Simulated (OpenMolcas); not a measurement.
# BLYP/6-31G (RICD fitting, fitting threshold 1e-05) run of GeO (SMILES [O]=[Ge])

What is the vertical ionisation energy of GeO at BLYP/6-31G (RICD fitting, fitting threshold 1e-05)? 

The calculation is run with OpenMolcas 26.06.

**What is known from experiment.**

Germanium monoxide is a closed-shell diatomic with ten valence electrons, isovalent with CO and SiO, and it has a short, strong and polar multiple bond.

The equilibrium Ge–O distance in the X ¹Σ⁺ ground state, compiled from spectroscopy, is 1.625 Å [2]. Two other reference works give 1.651 Å [3] and 1.650 Å [4] for the gaseous molecule. These are old values, too long by about 0.03 Å, and the shorter distance is the one to set beside a computed equilibrium geometry.

The harmonic wavenumber ωₑ of the ground state is 986.49 cm⁻¹, also a compiled spectroscopic value [2]. The observed stretching fundamental of ⁷⁴Ge¹⁶O in an inert gas matrix is 973 cm⁻¹ [5]. The two are different quantities: anharmonicity lowers the fundamental by roughly 9 cm⁻¹, and the matrix can shift it further. A harmonic calculation therefore belongs beside ωₑ.

For the strength of the bond, reference works give 669 kJ/mol [6] and, in an older compilation, a dissociation energy of 6.89 eV [7]; on a common scale they differ by about 4 kJ/mol. Both are somewhat higher than the later accepted value of roughly 660 kJ/mol. The polarity of the bond appears in a total dipole moment of 3.282 D for the gaseous molecule [1].

The compiled standard entropy of the gas, 219.91 J/(mol K) [8], is an old value, lower than later tables by about 4 J/(mol K).

Sources

[1] a printed reference work, on electric dipole moments of small molecules
[2] a printed reference work, on spectroscopic constants of ground-state diatomic molecules
[3] a printed reference work, on bond energies and lengths of gaseous monoxides
[4] a printed reference work, on bond properties of heteronuclear diatomic molecules
[5] a printed reference work, on vibrational frequencies of diatomic molecules and radicals
[6] a printed reference work, on melting points, boiling points and bond dissociation energies
[7] a printed reference work, on electron affinities and diatomic molecule dissociation energies
[8] a printed reference work, on germanium electrode potentials and thermodynamic data

This is context; the session makes no direct comparison.

## (1) The molecule

GeO has 2 atoms, charge 0, and is taken as a singlet. As SMILES, `[O]=[Ge]`. The shape is that of a PBE0-D4/def2-TZVP optimisation.

Bond lengths: O1–Ge2 1.623 Å.

## (2) A single-point energy at BLYP/6-31G (RICD fitting, fitting threshold 1e-05)

Contents of job.inp:

```
* GeO Kohn-Sham DFT
&gateway
baslib
$CurrDir
coord
2
bohr
O      0.00000000     0.00000000    -0.04353929
Ge     0.00000000     0.00000000     3.02267363
basis
6-31G
group
NoSym
ricd
cdthreshold
1e-05
&seward
&scf
ksdft
BLYP
prorbitals
0
```

The basis set 6-31G is read from a file made from the Basis Set Exchange's data (not shown).

Run with:

```
$ export MOLCAS_MEM=1860
$ pymolcas job.inp > job.log
```

Log:

```text
--- Start Module: gateway ---
[...]
--- Stop Module: gateway /rc=_RC_ALL_IS_WELL_ ---
[...]
--- Start Module: seward ---
[...]
      Basis functions           36
--- Stop Module: seward /rc=_RC_ALL_IS_WELL_ ---
--- Start Module: scf ---
[...]
       Convergence after  12 Iterations
[...]
::    Total KS-DFT energy                           -2151.9133829389
[...]
      Total spin, S                                     0.0000000000
[...]
      Total electronic charge=   40.000000
      Total            charge=   -0.000000
[...]
      Dipole Moment (debye):
      Origin of the operator (angstrom)=    0.0000    0.0000    1.3109
                   X= -6.1526E-15               Y= -8.9981E-15               Z=  2.7625E+00           Total=  2.7625E+00
      Quadrupole Moment (debye*angstrom):
[...]
--- Stop Module: scf /rc=_RC_ALL_IS_WELL_ ---
[...]
```

Wall time 3.6 s (1 thread of Arm Neoverse V2, shared host); peak memory 0.11 GiB.

## (3) The doublet cation, same level

Contents of job.input:

```
* GeO Kohn-Sham DFT

&GATEWAY
 BASLIB=$CurrDir
 COORD
 2
 bohr
 O      0.00000000     0.00000000    -0.04353929
 Ge     0.00000000     0.00000000     3.02267363
 BASIS=6-31G
 GROUP=NoSym
 RICD
 CDTHRESHOLD=1e-05

&SEWARD

&SCF
 UHF
 CHARGE=1
 SPIN=2
 KSDFT=BLYP
 PRORBITALS=0
```

The basis set 6-31G is read from a file made from the Basis Set Exchange's data (not shown).

Run with:

```
$ export MOLCAS_MEM=1860
$ pymolcas job.input > job.log
```

Log:

```text
--- Start Module: gateway ---
[...]
--- Stop Module: gateway /rc=_RC_ALL_IS_WELL_ ---
[...]
--- Start Module: seward ---
[...]
      Basis functions           36
--- Stop Module: seward /rc=_RC_ALL_IS_WELL_ ---
--- Start Module: scf ---
[...]
       Convergence after  16 Iterations
[...]
::    Total KS-DFT energy                           -2151.5151514037
[...]
      Total spin, S                                     0.5021241318
[...]
      Total electronic charge=   39.000000
      Total            charge=    1.000000
[...]
      Dipole Moment (debye):
      Origin of the operator (angstrom)=    0.0000    0.0000    1.3109
                   X=  1.7883E-15               Y=  2.4431E-15               Z=  2.7704E+00           Total=  2.7704E+00
      Center of Charge (angstrom)
[...]
--- Stop Module: scf /rc=_RC_ALL_IS_WELL_ ---
[...]
```

Run time: 4.2 s. Hardware: 1 thread of Arm Neoverse V2, shared host; peak memory 0.11 GiB.

## (4) What came out

At BLYP/6-31G (RICD fitting, fitting threshold 1e-05):

| quantity | value |
| --- | --- |
| singlet GeO: total energy | -2151.91338 Eh |
| singlet GeO: dipole moment | 2.76 D |
| singlet GeO: HOMO energy | -6.91 eV |
| singlet GeO: LUMO energy | -2.61 eV |
| singlet GeO: HOMO–LUMO gap | 4.29 eV |
| doublet cation: total energy | -2151.51515 Eh |
| doublet cation: HOMO energy (highest over α and β) | -15.64 eV |
| doublet cation: LUMO energy (lowest over α and β) | -14.82 eV |
| doublet cation: ⟨S²⟩ | 0.754 |
| vertical ionisation energy (to the doublet cation) | 10.836 eV |

The vertical ionisation energy comes to 10.84 eV (250 kcal/mol). −ε(HOMO) before ionisation, 6.91 eV, is 3.93 eV below this ionisation energy.
